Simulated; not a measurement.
# SrB6: response properties

Program: an electronic-structure code. Level of theory: DFT PBE, scalar-relativistic, plane waves, PAW. These are calculated values, not measurements.

## 1. The system as given

The structure is cubic, space group Pm-3m (No. 221). The conventional cell has a = 4.190 Å, b = 4.190 Å, c = 4.190 Å, α = 90.00°, β = 90.00°, γ = 90.00°. Sr (site symmetry m-3m) is surrounded by 24 B at 3.09 Å. Around B (site symmetry 4mm) lie 5 B at 1.73 to 1.74 Å.

As a file:

```cif
data_structure
_symmetry_space_group_name_H-M 'Pm-3m'
_symmetry_Int_Tables_number 221
_cell_length_a 4.1900
_cell_length_b 4.1900
_cell_length_c 4.1900
_cell_angle_alpha 90.000
_cell_angle_beta 90.000
_cell_angle_gamma 90.000
_cell_volume 73.56
loop_
_atom_site_label
_atom_site_type_symbol
_atom_site_symmetry_multiplicity
_atom_site_Wyckoff_symbol
_atom_site_fract_x
_atom_site_fract_y
_atom_site_fract_z
_atom_site_occupancy
Sr1 Sr 1 a 0.00000 0.00000 0.00000 1
B1 B 6 f 0.50000 0.50000 0.20700 1
```

The structure comes from the Crystallography Open Database.

(A quick probe on a coarse mesh, which set the mesh and smearing, is not shown.)

## 3. A loose first relaxation

Contents of input.yaml:

```yaml
crystal:
  lattice:
    - [4.19, 0.0, 0.0]
    - [0.0, 4.19, 0.0]
    - [0.0, 0.0, 4.19]
  atoms:
    - { symbol: Sr, position: [0.0, 0.0, 0.0] }
    - { symbol: B, position: [0.5, 0.5, 0.207] }
    - { symbol: B, position: [0.5, 0.5, 0.793] }
    - { symbol: B, position: [0.207, 0.5, 0.5] }
    - { symbol: B, position: [0.793, 0.5, 0.5] }
    - { symbol: B, position: [0.5, 0.207, 0.5] }
    - { symbol: B, position: [0.5, 0.793, 0.5] }
basis:
  ecutwfc: 240.0
kpoints:
  mp_grid: { grid: [6, 6, 6] }
hamiltonian:
  xc: pbe
scf:
  occupations: { method: gaussian, width: 0.1 }
output:
  forces: true
  stress: true
  eigenvalues: true
relax:
  adjacent_minimum: "off"
  f_tol: 0.05
  max_steps: 80
  cell: { stress_tol: 0.5 }
```

Command:

```bash
$ dft run input.yaml --threads 1 --pin off --max-ram 2560MiB --backend cpu --events-out ev --progress --plain --runs-dir out
```

Q: Estimate wall time and peak memory on 1 thread of Arm Neoverse V2, shared host.

About 3.6 s, with a peak of 0.28 GiB.
